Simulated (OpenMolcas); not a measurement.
# SiH4 (silane): a chain of runs

We compute the energy (UHF/STO-3G), then the energy (CASSCF(2,2)/STO-3G), then a single-point energy (CASPT2(2,2)/STO-3G), then the energy (SC-NEVPT2(2,2)/STO-3G), then a single-point energy (MRCI(2,2)/STO-3G) of SiH4 (silane). 

The calculation is run with OpenMolcas 26.06.

**Experimental background.**

All values here are for the gas-phase molecule and come from reference works, so they suit general comparison rather than fine tests. The Si–H bond length is given as 1.480 ± 0.005 Å [3], with 1.479 Å [1] and 1.481 Å [2] beside it.

The vibrational fundamentals include the symmetric stretch ν₁ (a₁) at 2187.0 cm⁻¹, the antisymmetric stretch ν₃ (t₂) at 2190.6 cm⁻¹ and the bend ν₄ (t₂) at 914.2 cm⁻¹ [7]. Anharmonicity puts the observed stretches roughly 80 cm⁻¹ below harmonic frequencies, far more than the gap between the two.

The standard enthalpy of formation of the gas is 34.3 kJ/mol [4]; another compilation gives 8.2 kcal/mol at 298.15 K [6], which is the same value within rounding. Relative to a static reaction energy from solid silicon and H₂, zero-point motion raises the enthalpy by about 20 kJ/mol, and thermal terms at room temperature lower it by about 10 kJ/mol.

The first ionisation energy is 11.00 ± 0.02 eV [10]. This corresponds to the adiabatic threshold; vertical ionisation lies more than 1 eV higher, because the cation distorts strongly from the tetrahedral shape.

For the Si 2p core level, Rydberg series limits in soft X-ray absorption lie at 107.2 eV (2p₃/₂) and 107.8 eV (2p₁/₂) [9]. The difference of 0.6 eV is the spin-orbit splitting. Photoelectron spectroscopy gives a Si 2p binding energy of 107.1 eV [12], slightly below both limits.

Gas-kinetic measurements give Arrhenius activation energies for hydrogen abstraction. For attack by CF₃ they are 4.9 kcal/mol with SiH₄ and 6.0 kcal/mol with SiD₄; for CH₃ they are 6.9 and 8.2 kcal/mol [8]. Deuteration thus raises the activation energy by 1.1 and 1.3 kcal/mol, in the direction expected from the lower zero-point energy of the Si–D bond. These are fitted rate parameters, not classical barrier heights.

The remaining values are less secure. The bend ν₂ (e) is listed at 974.6 cm⁻¹ [7], a little above the usual value of about 970 cm⁻¹. Stretching frequencies of 2180 cm⁻¹ (symmetric) and 2183 cm⁻¹ (antisymmetric) [1] are old and several cm⁻¹ too low. A formation enthalpy of 30.54 kJ/mol [5] is likewise an older figure, below the now usual 34 kJ/mol. The average dipole polarizability of 5.44 × 10⁻²⁴ cm³ [11] is unusually high, the usual value being about 4.8 × 10⁻²⁴ cm³.

Sources

[1] a printed reference work, on XH stretching frequencies of simple hydrides
[2] a printed reference work, on equilibrium geometries of small hydride molecules
[3] a printed reference work, on bond lengths and angles of inorganic molecules
[4] a printed reference work, on standard thermodynamic data of inorganic substances
[5] a printed reference work, on standard thermochemical data of inorganic and organic substances
[6] a printed reference work, on standard thermochemical properties of inorganic compounds
[7] a printed reference work, on vibrational frequencies of small polyatomic molecules
[8] a printed reference work, on gas-phase hydrogen abstraction by radicals from silanes
[9] a printed reference work, on synchrotron absorption and photoionization spectroscopy of molecules
[10] a printed reference work, on ionisation energies of gas-phase atoms and small molecules
[11] a printed reference work, on average electric dipole polarizabilities of molecules
[12] a printed reference work, on core-level binding energies from photoelectron spectroscopy

The runs below aren't set against these values.

### Step 1. The system as given

SiH4: 5 atoms, total charge 0, spin state singlet. SMILES: `[SiH4]`. The Si1–H3 distance was set to 2.969 Å, away from the relaxed value. At this shape a bond of the SMILES string is far longer than usual.

Bond lengths: Si1–H2 1.485 Å, Si1–H4 1.485 Å, Si1–H5 1.485 Å. Angles: H2–Si1–H4 109.5°, H2–Si1–H5 109.5°, H4–Si1–H5 109.5°.

### Step 2. A single-point energy at UHF/STO-3G (run 1)

coord.xyz

```xyz
5

Si     1.330996    -0.044900    -0.656198
H      2.298596    -0.733300     0.234802
H     -1.331000     0.044900     0.656000
H      1.225896    -0.785200    -1.938698
H      1.799496     1.338900    -0.920298
```

step1.inp

```
&GATEWAY
BasLib
$CurrDir
Coord
coord.xyz
Basis
STO-3G
Group
NoSym
&SEWARD
&SCF
UHF
Scramble
0.25
PrOrbitals
1 1
```

The basis set STO-3G is read from a file made from the Basis Set Exchange's data (not shown).

Started as:

```console
$ export MOLCAS_MEM=1860
$ pymolcas step1.inp > step1.log
```

The log of the run (excerpt; [...] marks lines left out):

```text
--- Start Module: gateway ---
[...]
--- Stop Module: gateway /rc=_RC_ALL_IS_WELL_ ---
--- Start Module: seward ---
[...]
      Basis functions           13
--- Stop Module: seward /rc=_RC_ALL_IS_WELL_ ---
--- Start Module: scf ---
[...]
       Convergence after  15 Iterations
[...]
::    Total SCF energy                               -287.7424248666
[...]
      Total spin, S                                     0.6020724381
[...]
      Total electronic charge=   18.000000
      Total            charge=   -0.000000
[...]
      Dipole Moment (debye):
      Origin of the operator (angstrom)=    1.2891   -0.0435   -0.6355
                   X= -5.8522E-01               Y=  1.9704E-02               Z=  2.8806E-01           Total=  6.5257E-01
      Quadrupole Moment (debye*angstrom):
[...]
--- Stop Module: scf /rc=_RC_ALL_IS_WELL_ ---
[...]
```

It took 1.8 s on 1 thread of Arm Neoverse V1, shared host; peak memory 0.37 GiB.

### Step 3. The energy at CASSCF(2,2)/STO-3G (run 2)

coord.xyz is that of step 2.

step2.inp

```
* H4Si CASSCF
&GATEWAY
BasLib
$CurrDir
Coord
coord.xyz
Basis
STO-3G
Group
NoSym
&SEWARD
&RASSCF
FileOrb
$CurrDir/step1.UnaOrb
Spin
1
Nactel
2 0 0
Inactive
8
Ras2
2
OrbListing
Nothing
OrbAppear
Compact
```

The basis set STO-3G is read from a file made from the Basis Set Exchange's data (not shown).

Started as:

```console
$ export MOLCAS_MEM=1860
$ pymolcas step2.inp > step2.log
```

The log of the run (excerpt; [...] marks lines left out):

```text
--- Start Module: gateway ---
[...]
--- Stop Module: gateway /rc=_RC_ALL_IS_WELL_ ---
--- Start Module: seward ---
[...]
      Basis functions           13
--- Stop Module: seward /rc=_RC_ALL_IS_WELL_ ---
--- Start Module: rasscf ---
[...]
      Number of active orbitals                  2
[...]
      Spin quantum number                      0.0
[...]
      Active orbitals                            2
[...]
      Number of CSFs                             3
[...]
      Number of root(s) required                 1
[...]
      Convergence after  5 iterations
[...]
      printout of CI-coefficients larger than  0.05 for root  1
      energy=    -287.748843
      conf/sym  11     Coeff  Weight
             1  20  -0.82535 0.68120
             3  02   0.56462 0.31880
      Natural orbitals and occupation numbers for root  1
      sym 1:   1.362406   0.637594
      ************************************************************************************************************************
      *                                                    Final results                                                     *
[...]
::    RASSCF root number  1 Total energy:   -287.74884260
[...]
      Total electronic charge=   18.000000
      Total            charge=   -0.000000
[...]
      Dipole Moment (debye):
      Origin of the operator (angstrom)=    1.2891   -0.0435   -0.6355
                   X= -4.8810E-01               Y=  1.6431E-02               Z=  2.4018E-01           Total=  5.4424E-01
      Quadrupole Moment (debye*angstrom):
[...]
--- Stop Module: rasscf /rc=_RC_ALL_IS_WELL_ ---
[...]
```

Run time: 1.6 s. Hardware: 1 thread of Arm Neoverse V1, shared host; peak memory 0.37 GiB.

### Step 4. A single-point energy at CASPT2(2,2)/STO-3G (run 3)

coord.xyz is that of step 3.

step3.input

```
&gateway
  baslib=$CurrDir
  coord=coord.xyz
  basis=STO-3G
  group=NoSym

&seward

&rasscf
  fileorb=$CurrDir/step2.RasOrb
  spin=1
  nactel=2 0 0
  inactive=8
  ras2=2
  orblisting=Nothing
  orbappear=Compact

&caspt2
  imaginary=0.1
  frozen=5
```

The basis set STO-3G is read from a file made from the Basis Set Exchange's data (not shown).

Started as:

```console
$ export MOLCAS_MEM=1860
$ pymolcas step3.input > step3.log
```

The log of the run (excerpt; [...] marks lines left out):

```text
--- Start Module: gateway ---
[...]
--- Stop Module: gateway /rc=_RC_ALL_IS_WELL_ ---
[...]
      Basis functions           13
[...]
--- Start Module: rasscf ---
[...]
      Number of active orbitals                  2
[...]
      Spin quantum number                      0.0
[...]
      Active orbitals                            2
[...]
      Number of CSFs                             3
[...]
      Number of root(s) required                 1
[...]
      Convergence after  4 iterations
[...]
      printout of CI-coefficients larger than  0.05 for root  1
      energy=    -287.748843
      conf/sym  11     Coeff  Weight
             1  20  -0.82535 0.68120
             3  02   0.56462 0.31880
      Natural orbitals and occupation numbers for root  1
      sym 1:   1.362405   0.637595
      ************************************************************************************************************************
      *                                                    Final results                                                     *
[...]
::    RASSCF root number  1 Total energy:   -287.74884260
[...]
      Total electronic charge=   18.000000
      Total            charge=   -0.000000
[...]
      Dipole Moment (debye):
      Origin of the operator (angstrom)=    1.2891   -0.0435   -0.6355
                   X= -4.8810E-01               Y=  1.6431E-02               Z=  2.4018E-01           Total=  5.4425E-01
      Quadrupole Moment (debye*angstrom):
[...]
--- Stop Module: rasscf /rc=_RC_ALL_IS_WELL_ ---
--- Start Module: caspt2 ---
[...]
 ###    WARNING: User changed nr of frozen orbitals.                         ###
 ###############################################################################
[...]
      E2 (Variational):          -0.0357354500
      Total energy:            -287.7845780454
[...]
      Reference weight:           0.98195
[...]
::    CASPT2 Root  1     Total energy:   -287.78457805
[...]
--- Stop Module: caspt2 /rc=_RC_ALL_IS_WELL_ ---
[...]
```

Wall time 1.7 s (1 thread of Arm Neoverse V1, shared host); peak memory 0.37 GiB.

### Step 5. The energy at SC-NEVPT2(2,2)/STO-3G (run 4)

coord.xyz is that of step 4.

step4.input

```
&GATEWAY
BasLib=$CurrDir
Coord=coord.xyz
Basis=STO-3G
Group=NoSym
&SEWARD
&RASSCF
FileOrb=$CurrDir/step2.RasOrb
Spin=1
Nactel=2 0 0
Inactive=8
Ras2=2
OrbListing=Nothing
OrbAppear=Compact
&CASPT2
SC-NEVPT2
Frozen=5
```

The basis set STO-3G is read from a file made from the Basis Set Exchange's data (not shown).

Started as:

```console
$ export MOLCAS_MEM=1860
$ pymolcas step4.input > step4.log
```

The log of the run (excerpt; [...] marks lines left out):

```text
--- Start Module: gateway ---
[...]
--- Stop Module: gateway /rc=_RC_ALL_IS_WELL_ ---
[...]
      Basis functions           13
[...]
--- Start Module: rasscf ---
[...]
      Number of active orbitals                  2
[...]
      Spin quantum number                      0.0
[...]
      Active orbitals                            2
[...]
      Number of CSFs                             3
[...]
      Number of root(s) required                 1
[...]
      Convergence after  4 iterations
[...]
      printout of CI-coefficients larger than  0.05 for root  1
      energy=    -287.748843
      conf/sym  11     Coeff  Weight
             1  20  -0.82535 0.68120
             3  02   0.56462 0.31880
      Natural orbitals and occupation numbers for root  1
      sym 1:   1.362405   0.637595
      ************************************************************************************************************************
      *                                                    Final results                                                     *
[...]
::    RASSCF root number  1 Total energy:   -287.74884260
[...]
      Total electronic charge=   18.000000
      Total            charge=   -0.000000
[...]
      Dipole Moment (debye):
      Origin of the operator (angstrom)=    1.2891   -0.0435   -0.6355
                   X= -4.8810E-01               Y=  1.6431E-02               Z=  2.4018E-01           Total=  5.4425E-01
      Quadrupole Moment (debye*angstrom):
[...]
--- Stop Module: rasscf /rc=_RC_ALL_IS_WELL_ ---
--- Start Module: caspt2 ---
[...]
 ###    WARNING: User changed nr of frozen orbitals.                         ###
 ###############################################################################
[...]
      E2 (Variational):          -0.0351971883
[...]
      E2 (Variational):          -0.0351826172
      Total energy:            -287.7840252126
[...]
      Reference weight:           0.98249
[...]
::    SC-NEVPT2 Root  1     Total energy:   -287.78402521
[...]
--- Stop Module: caspt2 /rc=_RC_ALL_IS_WELL_ ---
[...]
```

Wall time 1.6 s (1 thread of Arm Neoverse V1, shared host); peak memory 0.37 GiB.

### Step 6. A single-point energy at MRCI(2,2)/STO-3G (run 5)

coord.xyz is that of step 5.

step5.input

```
>>> EXPORT MOLCAS_PRINT=2

&GATEWAY
  BASLIB
  $CurrDir
  COORD
  coord.xyz
  BASIS
  STO-3G
  GROUP
  NoSym

&SEWARD

&RASSCF
  FILEORB
  $CurrDir/step2.RasOrb
  SPIN
  1
  NACTEL
  2 0 0
  INACTIVE
  8
  RAS2
  2
  ORBLISTING
  Nothing
  ORBAPPEAR
  Compact

&MOTRA
  LUMORB
  FROZEN
  5

&GUGA
  ELECTRONS
  8
  SPIN
  1
  INACTIVE
  3
  ACTIVE
  2
  CIALL
  1

&MRCI
  SDCI
```

The basis set STO-3G is read from a file made from the Basis Set Exchange's data (not shown).

Started as:

```console
$ export MOLCAS_MEM=1860
$ pymolcas step5.input > step5.log
```

The log of the run (excerpt; [...] marks lines left out):

```text
--- Start Module: gateway ---
[...]
--- Stop Module: gateway /rc=_RC_ALL_IS_WELL_ ---
[...]
      Basis functions           13
[...]
      Number of active orbitals                  2
[...]
      Spin quantum number                      0.0
[...]
      Active orbitals                            2
[...]
      Number of CSFs                             3
[...]
      Number of root(s) required                 1
[...]
      Convergence after  4 iterations
[...]
      printout of CI-coefficients larger than  0.05 for root  1
      energy=    -287.748843
      conf/sym  11     Coeff  Weight
             1  20  -0.82535 0.68120
             3  02   0.56462 0.31880
      Natural orbitals and occupation numbers for root  1
      sym 1:   1.362405   0.637595
      ************************************************************************************************************************
      *                                                    Final results                                                     *
[...]
::    RASSCF root number  1 Total energy:   -287.74884260
[...]
      Dipole Moment (debye):
      Origin of the operator (angstrom)=    1.2891   -0.0435   -0.6355
                   X= -4.8810E-01               Y=  1.6431E-02               Z=  2.4018E-01           Total=  5.4425E-01
      Quadrupole Moment (debye*angstrom):
[...]
      *** WARNING: Default frozen orbitals is overwritten by user input.
      *** Default values:   2
[...]
--- Start Module: guga ---
[...]
--- Stop Module: guga /rc=_RC_ALL_IS_WELL_ ---
--- Start Module: mrci ---
[...]
       (But an ACPF correction will be computed)
       USE THE DEFAULT ACPF G-VALUE GFAC=  0.25000000000000000
[...]
                      CI ENERGY:  -287.80234049
[...]
                ACPF CORRECTION:    -0.00169420
[...]
      Total electronic charge=   18.000000
      Total            charge=    0.000000
[...]
     ACPF CORRECTION:     -0.00169420
[...]
  CI State   1     Total energy:   -287.80234049     QDav:     -0.00228303     QACPF:     -0.00169420
[...]
--- Stop Module: mrci /rc=_RC_ALL_IS_WELL_ ---
[...]
```

Wall time 1.8 s (1 thread of Arm Neoverse V1, shared host); peak memory 0.37 GiB.

### Step 7. Results

```
                                                    quantity          value
                             run 1, UHF/STO-3G: total energy  -287.74242 Eh
                            run 1, UHF/STO-3G: dipole moment         0.65 D
                              run 1, UHF/STO-3G: HOMO energy       -6.87 eV
                              run 1, UHF/STO-3G: LUMO energy        6.40 eV
                            run 1, UHF/STO-3G: HOMO–LUMO gap       13.27 eV
                                     run 1, UHF/STO-3G: ⟨S²⟩          0.965
                     run 2, CASSCF(2,2)/STO-3G: total energy  -287.74884 Eh
   run 2, CASSCF(2,2)/STO-3G: dipole moment (CASSCF density)         0.54 D
                     run 3, CASPT2(2,2)/STO-3G: total energy  -287.78458 Eh
   run 3, CASPT2(2,2)/STO-3G: dipole moment (CASSCF density)         0.54 D
                  run 4, SC-NEVPT2(2,2)/STO-3G: total energy  -287.78403 Eh
run 4, SC-NEVPT2(2,2)/STO-3G: dipole moment (CASSCF density)         0.54 D
                       run 5, MRCI(2,2)/STO-3G: total energy  -287.80234 Eh
     run 5, MRCI(2,2)/STO-3G: dipole moment (CASSCF density)         0.54 D
```

In words: ⟨S²⟩ (run 1, UHF/STO-3G) is 0.96 where a pure singlet has 0.00: the reference is spin-contaminated. Mulliken charges (run 1, UHF/STO-3G) run from -0.16 on H2 to +0.50 on Si1. Mulliken charges (run 4, SC-NEVPT2(2,2)/STO-3G) of the CASSCF density run from -0.16 on H2 to +0.50 on Si1.
